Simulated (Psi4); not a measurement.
# OF2 (oxygen difluoride) at M06-L/d-aug-cc-pVTZ (density fitting, sweep point 10), part 2 of 2

Psi4 1.11. The steps go on from the part before.

### 3 The doublet cation

File run.py:

```python
import psi4

psi4.set_memory('1600 MB')
psi4.set_num_threads(1)
psi4.set_output_file('run.log', False)

m = psi4.geometry("""
1 2
F      1.80693722    -0.62461118     0.92766655
O      0.00137950     1.02971177     0.11351585
F     -1.80831672    -0.40510059    -1.04118240
units bohr
symmetry c1
""")

options = {'basis': 'd-aug-cc-pVTZ', 'reference': 'uks', 'puream': True, 'scf_type': 'df', 'dft_radial_points': 99, 'dft_spherical_points': 590, 'maxiter': 150}
psi4.set_options(options)

e_tot = psi4.energy('m06-l')
print(f'total energy {e_tot:.8f} hartree = {e_tot * 27.211386:.5f} eV')
for k, v in sorted(psi4.core.scalar_variables().items()):
    print(f'{k:45s} {v:18.10f}')
```

Run with:

```bash
python run.py
```

run.log:

```text
h
    h
    h

    -----------------------------------------------------------------------

    Memory:     1.5 GiB
    Threads:    1
                ecpint, einsums, f̶o̶r̶t̶e̶, gauxc, gcp, g̶d̶m̶a̶, geometric, g̶p̶u̶_̶d̶f̶c̶c̶,
                i̶n̶t̶e̶g̶r̶a̶t̶o̶r̶x̶x̶, i̶p̶i̶, libefp, m̶d̶i̶, m̶p̶2̶d̶, m̶r̶c̶c̶, ooo,
                o̶p̶e̶n̶f̶e̶r̶m̶i̶o̶n̶p̶s̶i̶4̶, pcmsolver, p̶s̶i̶4̶f̶o̶c̶k̶c̶i̶, p̶s̶i̶x̶a̶s̶,
                p̶y̶e̶i̶n̶s̶u̶m̶s̶, r̶e̶s̶p̶, s̶i̶m̶i̶n̶t̶, s̶n̶s̶m̶p̶2̶,
                v̶2̶r̶d̶m̶_̶c̶a̶s̶s̶c̶f̶

   => Loading Basis Set <=

    Name: D-AUG-CC-PVTZ
    Role: ORBITAL
    Keyword: BASIS

         ---------------------------------------------------------
                                   SCF
                              UKS Reference
                        1 Threads,   1525 MiB Core
         ---------------------------------------------------------

  ==> Geometry <==

    Molecular point group: c1
    Full point group: Cs

    Geometry (in Bohr), charge = 1, multiplicity = 2:

       Center              X                  Y                   Z               Mass
    ------------   -----------------  -----------------  -----------------  -----------------
         F            2.033386479402    -0.569932340012    -0.000000000000    18.998403162730
         O            0.059124091669     1.091979959070    -0.000000000000    15.994914619570
         F           -2.083163546985    -0.349414726265     0.000000000000    18.998403162730

  Running in c1 symmetry.

  Rotational constants: A =      2.21479  B =      0.37290  C =      0.31917 [cm^-1]
  Rotational constants: A =  66397.61322  B =  11179.34976  C =   9568.33205 [MHz]
  Nuclear repulsion =   75.433387308923216

  Charge       = 1
  Multiplicity = 2
  Electrons    = 25
  Nalpha       = 13
  Nbeta        = 12

  ==> Algorithm <==

  SCF Algorithm Type is DF.
  DIIS enabled.
  MOM disabled.
  Fractional occupation disabled.
  Guess Type is SAD.
  Energy threshold   = 1.00e-06
  Density threshold  = 1.00e-06
  Integral threshold = 1.00e-12

  ==> Primary Basis <==

  Basis Set: D-AUG-CC-PVTZ
    Blend: D-AUG-CC-PVTZ
    Number of shells: 54
    Number of basis functions: 186
    Number of Cartesian functions: 225
    Spherical Harmonics?: true
    Max angular momentum: 3

  ==> DFT Potential <==

   => LibXC <=

    Version 7.1.2

   => Composite Functional: M06-L <=

    M06-L Meta-GGA XC Functional

    Deriv               =              1
    GGA                 =           TRUE
    Meta                =           TRUE

    Exchange Hybrid     =          FALSE
    MP2 Hybrid          =          FALSE

   => Exchange Functionals <=

    1.0000   XC_MGGA_X_M06_L

   => Correlation Functionals <=

    1.0000   XC_MGGA_C_M06_L

   => LibXC Density Thresholds  <==

    XC_MGGA_C_M06_L:  1.00E-12
    XC_MGGA_X_M06_L:  1.00E-15

   => Molecular Quadrature <=

    Radial Scheme          =       TREUTLER
    Pruning Scheme         =           NONE
    Nuclear Scheme         =       TREUTLER

    Blocking Scheme        =         OCTREE
    BS radius alpha        =              1
    Pruning alpha          =              1
    Radial Points          =             99
    Spherical Points       =            590
    Total Points           =         172617
    Total Blocks           =           1311
    Max Points             =            256
    Max Functions          =            186
    Weights Tolerance      =       1.00E-15

   => Loading Basis Set <=

    Name: (D-AUG-CC-PVTZ AUX)
    Role: JKFIT
    Keyword: DF_BASIS_SCF

  ==> Integral Setup <==

  DFHelper Memory: AOs need 0.067 GiB; user supplied 0.067 GiB.
  SCF_SUBTYPE=INCORE selected. In-core MEM_DF algorithm will be used.
  Using in-core AOs.

  ==> MemDFJK: Density-Fitted J/K Matrices <==

    J tasked:                   Yes
    K tasked:                    No
    wK tasked:                   No
    Memory [MiB]:                68
    Algorithm:                 Core
    Schwarz Cutoff:           1E-12
    Mask sparsity (%):       0.0000
    Fitting Condition:        1E-10

   => Auxiliary Basis Set <=

  Basis Set: (D-AUG-CC-PVTZ AUX)
    Blend: DEF2-UNIVERSAL-JKFIT
    Number of shells: 75
    Number of basis functions: 231
    Number of Cartesian functions: 279
    Spherical Harmonics?: true
    Max angular momentum: 4

  Cached 33.3% of DFT collocation blocks in 0.709 [GiB].

  Minimum eigenvalue in the overlap matrix is 8.8454412148E-05.
  Reciprocal condition number of the overlap matrix is 1.2123435745E-05.
    Using symmetric orthogonalization.

  ==> Pre-Iterations <==

  SCF Guess: Superposition of Atomic Densities via on-the-fly atomic UHF (no occupation information).

   -------------------------
    Irrep   Nso     Nmo
   -------------------------
     A        186     186
   -------------------------
    Total     186     186
   -------------------------

  ==> Iterations <==

                           Total Energy        Delta E     RMS |[F,P]|

   @DF-UKS iter SAD:  -274.41975169289685   -2.74420e+02   0.00000e+00
   @DF-UKS iter   1:  -274.17649743061139    2.43254e-01   2.55923e-03 ADIIS/DIIS
   @DF-UKS iter   2:  -273.63678925249553    5.39708e-01   7.46345e-03 ADIIS/DIIS
   @DF-UKS iter   3:  -274.24760141813778   -6.10812e-01   1.11715e-03 ADIIS/DIIS
   @DF-UKS iter   4:  -274.25905098832504   -1.14496e-02   1.96450e-04 ADIIS/DIIS
   @DF-UKS iter   5:  -274.25847489914401    5.76089e-04   2.84879e-04 ADIIS/DIIS
   @DF-UKS iter   6:  -274.25947548184729   -1.00058e-03   5.55795e-05 DIIS
   @DF-UKS iter   7:  -274.25951890655341   -4.34247e-05   1.19583e-05 DIIS
   @DF-UKS iter   8:  -274.25952257472886   -3.66818e-06   4.21006e-06 DIIS
   @DF-UKS iter   9:  -274.25952381924708   -1.24452e-06   9.00906e-07 DIIS
   @DF-UKS iter  10:  -274.25952386381994   -4.45729e-08   2.96603e-07 DIIS
  Energy and wave function converged.

  ==> Post-Iterations <==

   Electrons on quadrature grid:
      Nalpha   =   13.0000001872 ; deviation = 1.872e-07
      Nbeta    =   12.0000001843 ; deviation = 1.843e-07
      Ntotal   =   25.0000003715 ; deviation = 3.715e-07

   @Spin Contamination Metric:   4.314277411E-03
   @S^2 Expected:                7.500000000E-01
   @S^2 Observed:                7.543142774E-01
   @S   Expected:                5.000000000E-01
   @S   Observed:                5.000000000E-01

    Orbital Energies [Eh]
    ---------------------

    Alpha Occupied:

       1A    -25.001835     2A    -25.001567     3A    -19.672108
       4A     -1.737748     5A     -1.604330     6A     -1.325262
       7A     -0.993656     8A     -0.935692     9A     -0.931084
      10A     -0.806984    11A     -0.784629    12A     -0.775279
      13A     -0.718033

    Alpha Virtual:

      14A     -0.513433    15A     -0.472245    16A     -0.180352
      17A     -0.134163    18A     -0.129686    19A     -0.128018
      20A     -0.078854    21A     -0.075037    22A     -0.074260
      23A     -0.069551    24A     -0.068977    25A     -0.048198
      26A     -0.039592    27A     -0.032337    28A     -0.029137
      29A     -0.023531    30A      0.009289    31A      0.010230
      32A      0.016292    33A      0.024777    34A      0.027534
      35A      0.052624    36A      0.056977    37A      0.063692
      38A      0.066974    39A      0.073374    40A      0.078338
      41A      0.083704    42A      0.089913    43A      0.094384
      44A      0.171888    45A      0.190549    46A      0.191825
      47A      0.207714    48A      0.209640    49A      0.239798
      50A      0.255882    51A      0.258614    52A      0.279376
      53A      0.339208    54A      0.351468    55A      0.361711
      56A      0.404989    57A      0.415502    58A      0.458949
      59A      0.464821    60A      0.479492    61A      0.480871
      62A      0.504352    63A      0.506337    64A      0.510050
      65A      0.519229    66A      0.562391    67A      0.595773
      68A      0.610271    69A      0.693023    70A      0.695826
      71A      0.703687    72A      0.731329    73A      0.734059
      74A      0.741276    75A      0.755890    76A      0.761269
      77A      0.766664    78A      0.859836    79A      0.874853
      80A      0.886551    81A      0.927568    82A      0.942959
      83A      0.964886    84A      1.002462    85A      1.035698
      86A      1.039461    87A      1.057921    88A      1.085785
      89A      1.104242    90A      1.128332    91A      1.128662
      92A      1.188595    93A      1.238308    94A      1.257063
      95A      1.315729    96A      1.328290    97A      1.442910
      98A      1.470929    99A      1.568827   100A      1.618319
     101A      1.658323   102A      1.718255   103A      1.725383
     104A      1.770014   105A      1.922228   106A      1.993860
     107A      2.068582   108A      2.109314   109A      2.135375
     110A      2.153977   111A      2.256161   112A      2.275301
     113A      2.465393   114A      2.484798   115A      2.496210
     116A      2.498036   117A      2.537237   118A      2.561008
     119A      2.673221   120A      2.751699   121A      2.755426
     122A      2.808040   123A      2.906575   124A      2.908615
     125A      2.953755   126A      2.954764   127A      2.960921
     128A      2.990782   129A      3.020277   130A      3.040334
     131A      3.191889   132A      3.202926   133A      3.285262
     134A      3.301765   135A      3.305204   136A      3.464540
     137A      3.530318   138A      3.678528   139A      3.941220
     140A      4.431754   141A      4.775461   142A      4.780050
     143A      4.897782   144A      4.950037   145A      5.171149
     146A      5.282469   147A      5.528586   148A      5.964188
     149A      6.000960   150A      6.037835   151A      6.080276
     152A      6.228885   153A      6.240212   154A      6.374028
     155A      6.468626   156A      6.582155   157A      6.663332
     158A      7.147637   159A      7.339746   160A      8.403392
     161A      8.417907   162A      8.457037   163A      8.459973
     164A      8.464866   165A      8.472362   166A      8.536570
     167A      8.539755   168A      8.539998   169A      8.540947
     170A      8.561891   171A      8.620727   172A      8.640881
     173A      8.676955   174A      8.707948   175A      8.776183
     176A      8.801038   177A      8.816734   178A      8.844423
     179A      8.881464   180A      8.942986   181A      9.028829
     182A      9.275330   183A      9.406055   184A     12.624021
     185A     15.288793   186A     15.823238

    Beta Occupied:

       1A    -24.993758     2A    -24.993504     3A    -19.650254
       4A     -1.718405     5A     -1.592805     6A     -1.287990
       7A     -0.982646     8A     -0.916382     9A     -0.867862
      10A     -0.770232    11A     -0.769978    12A     -0.763590

    Beta Virtual:

      13A     -0.637793    14A     -0.486289    15A     -0.451341
      16A     -0.180992    17A     -0.133194    18A     -0.129840
      19A     -0.129290    20A     -0.080078    21A     -0.076552
      22A     -0.073447    23A     -0.070904    24A     -0.066553
      25A     -0.046607    26A     -0.038758    27A     -0.028873
      28A     -0.028191    29A     -0.023878    30A      0.009859
      31A      0.010345    32A      0.018649    33A      0.027381
      34A      0.027931    35A      0.052066    36A      0.054788
      37A      0.060269    38A      0.066047    39A      0.073677
      40A      0.079121    41A      0.083303    42A      0.088156
      43A      0.093880    44A      0.170500    45A      0.189676
      46A      0.197967    47A      0.207987    48A      0.211483
      49A      0.238588    50A      0.254985    51A      0.257223
      52A      0.278857    53A      0.339316    54A      0.351197
      55A      0.362998    56A      0.404484    57A      0.413696
      58A      0.459020    59A      0.469623    60A      0.481529
      61A      0.482496    62A      0.504095    63A      0.504804
      64A      0.515670    65A      0.518466    66A      0.562416
      67A      0.609745    68A      0.612031    69A      0.692239
      70A      0.706487    71A      0.713037    72A      0.738684
      73A      0.740240    74A      0.745933    75A      0.760788
      76A      0.766384    77A      0.770504    78A      0.861624
      79A      0.874451    80A      0.888415    81A      0.928713
      82A      0.942803    83A      0.965472    84A      0.999585
      85A      1.039492    86A      1.047467    87A      1.054788
      88A      1.090116    89A      1.101544    90A      1.128525
      91A      1.129380    92A      1.197724    93A      1.244117
      94A      1.284801    95A      1.318184    96A      1.345787
      97A      1.453175    98A      1.482023    99A      1.592072
     100A      1.634944   101A      1.705649   102A      1.730054
     103A      1.758085   104A      1.792353   105A      1.939983
     106A      2.013247   107A      2.077481   108A      2.126064
     109A      2.144924   110A      2.172458   111A      2.263951
     112A      2.286679   113A      2.486861   114A      2.500260
     115A      2.504610   116A      2.512753   117A      2.558560
     118A      2.584603   119A      2.695382   120A      2.759599
     121A      2.761815   122A      2.816603   123A      2.924115
     124A      2.924548   125A      2.970287   126A      2.975932
     127A      2.977280   128A      3.034981   129A      3.039027
     130A      3.051987   131A      3.204960   132A      3.221560
     133A      3.306069   134A      3.313437   135A      3.318994
     136A      3.493425   137A      3.535403   138A      3.688189
     139A      4.033120   140A      4.448527   141A      4.796464
     142A      4.845912   143A      4.958820   144A      4.960599
     145A      5.185626   146A      5.319808   147A      5.584071
     148A      6.031638   149A      6.068673   150A      6.128680
     151A      6.137703   152A      6.267265   153A      6.321956
     154A      6.465406   155A      6.513639   156A      6.693981
     157A      6.710676   158A      7.185448   159A      7.374594
     160A      8.443054   161A      8.453806   162A      8.488711
     163A      8.491171   164A      8.495762   165A      8.507178
     166A      8.563378   167A      8.567473   168A      8.571881
     169A      8.581623   170A      8.601271   171A      8.662477
     172A      8.674776   173A      8.715728   174A      8.747900
     175A      8.799793   176A      8.854075   177A      8.866452
     178A      8.876320   179A      8.900121   180A      8.977415
     181A      9.052990   182A      9.299039   183A      9.429939
     184A     12.682724   185A     15.319716   186A     15.854518

    Final Occupation by Irrep:
              A
    DOCC [    12 ]
    SOCC [     1 ]
    NA   [    13 ]
    NB   [    12 ]

  @DF-UKS Final Energy:  -274.25952386381994

   => Energetics <=

    Nuclear Repulsion Energy =             75.4333873089232156
    One-Electron Energy =                -521.1869221953731994
    Two-Electron Energy =                 200.2976742968050985
    DFT Exchange-Correlation Energy =     -28.8036632741750580
    Empirical Dispersion Energy =           0.0000000000000000
    VV10 Nonlocal Energy =                  0.0000000000000000
    Total Energy =                       -274.2595238638199362

  UHF NO Occupations:
  HONO-2 :   11  A 1.9993864
  HONO-1 :   12  A 1.9992816
  HONO-0 :   13  A 1.0000000
  LUNO+0 :   14  A 0.0007184
  LUNO+1 :   15  A 0.0006136
  LUNO+2 :   16  A 0.0003841
  LUNO+3 :   17  A 0.0001849

Computation Completed

Properties will be evaluated at   0.000000,   0.000000,   0.000000 [a0]

Properties computed using the SCF density matrix

 Multipole Moments:

 ------------------------------------------------------------------------------------
     Multipole            Electronic (a.u.)      Nuclear  (a.u.)        Total (a.u.)
 ------------------------------------------------------------------------------------

 L = 1.  Multiply by 2.5417464519 to convert [e a0] to [Debye]
 Dipole X            :         -0.0106609            0.0249991            0.0143382
 Dipole Y            :         -0.2122872            0.4617161            0.2494288
 Dipole Z            :          0.0000000           -0.0000000            0.0000000
 Magnitude           :                                                    0.2498406

 ------------------------------------------------------------------------------------

	total time  =         52 seconds =       0.87 minutes
```

Standard output:

```text
total energy -274.25952386 hartree = -7462.98177 eV
CURRENT ENERGY                                   -274.2595238638
CURRENT REFERENCE ENERGY                         -274.2595238638
DD SOLVATION ENERGY                                 0.0000000000
DFT FUNCTIONAL TOTAL ENERGY                      -274.2595238638
DFT TOTAL ENERGY                                 -274.2595238638
DFT VV10 ENERGY                                     0.0000000000
DFT XC ENERGY                                     -28.8036632742
GRID ELECTRONS ALPHA                               13.0000001872
GRID ELECTRONS BETA                                12.0000001843
GRID ELECTRONS TOTAL                               25.0000003715
NUCLEAR REPULSION ENERGY                           75.4333873089
ONE-ELECTRON ENERGY                              -521.1869221954
PCM POLARIZATION ENERGY                             0.0000000000
PE ENERGY                                           0.0000000000
SCF ITERATION ENERGY                             -274.2595238638
SCF ITERATIONS                                     10.0000000000
SCF TOTAL ENERGY                                 -274.2595238638
TWO-ELECTRON ENERGY                               200.2976742968
XC GRID RADIAL POINTS                              99.0000000000
XC GRID SPHERICAL POINTS                          590.0000000000
XC GRID TOTAL POINTS                           172617.0000000000
```

It took 53 s on 1 thread of Intel Xeon Platinum 8488C (Sapphire Rapids), shared host; peak memory 1 GiB.

### 4 What came out

What follows sums up all 2 parts.

At M06-L/d-aug-cc-pVTZ (density fitting, sweep point 10):

| quantity | value |
| --- | --- |
| singlet OF2: total energy | -274.71909 Eh |
| singlet OF2: dipole moment | 0.22 D |
| singlet OF2: HOMO energy | -7.63 eV |
| singlet OF2: LUMO energy | -2.89 eV |
| singlet OF2: HOMO–LUMO gap | 4.73 eV |
| doublet cation: total energy | -274.25952 Eh |
| doublet cation: HOMO energy (highest over α and β) | -19.54 eV |
| doublet cation: LUMO energy (lowest over α and β) | -17.36 eV |
| doublet cation: ⟨S²⟩ | 0.754 |
| vertical ionisation energy (to the doublet cation) | 12.505 eV |

In words: The vertical ionisation energy comes to 12.51 eV (288 kcal/mol). The negative HOMO energy of the first species, 7.63 eV, lies 4.88 eV below that difference.
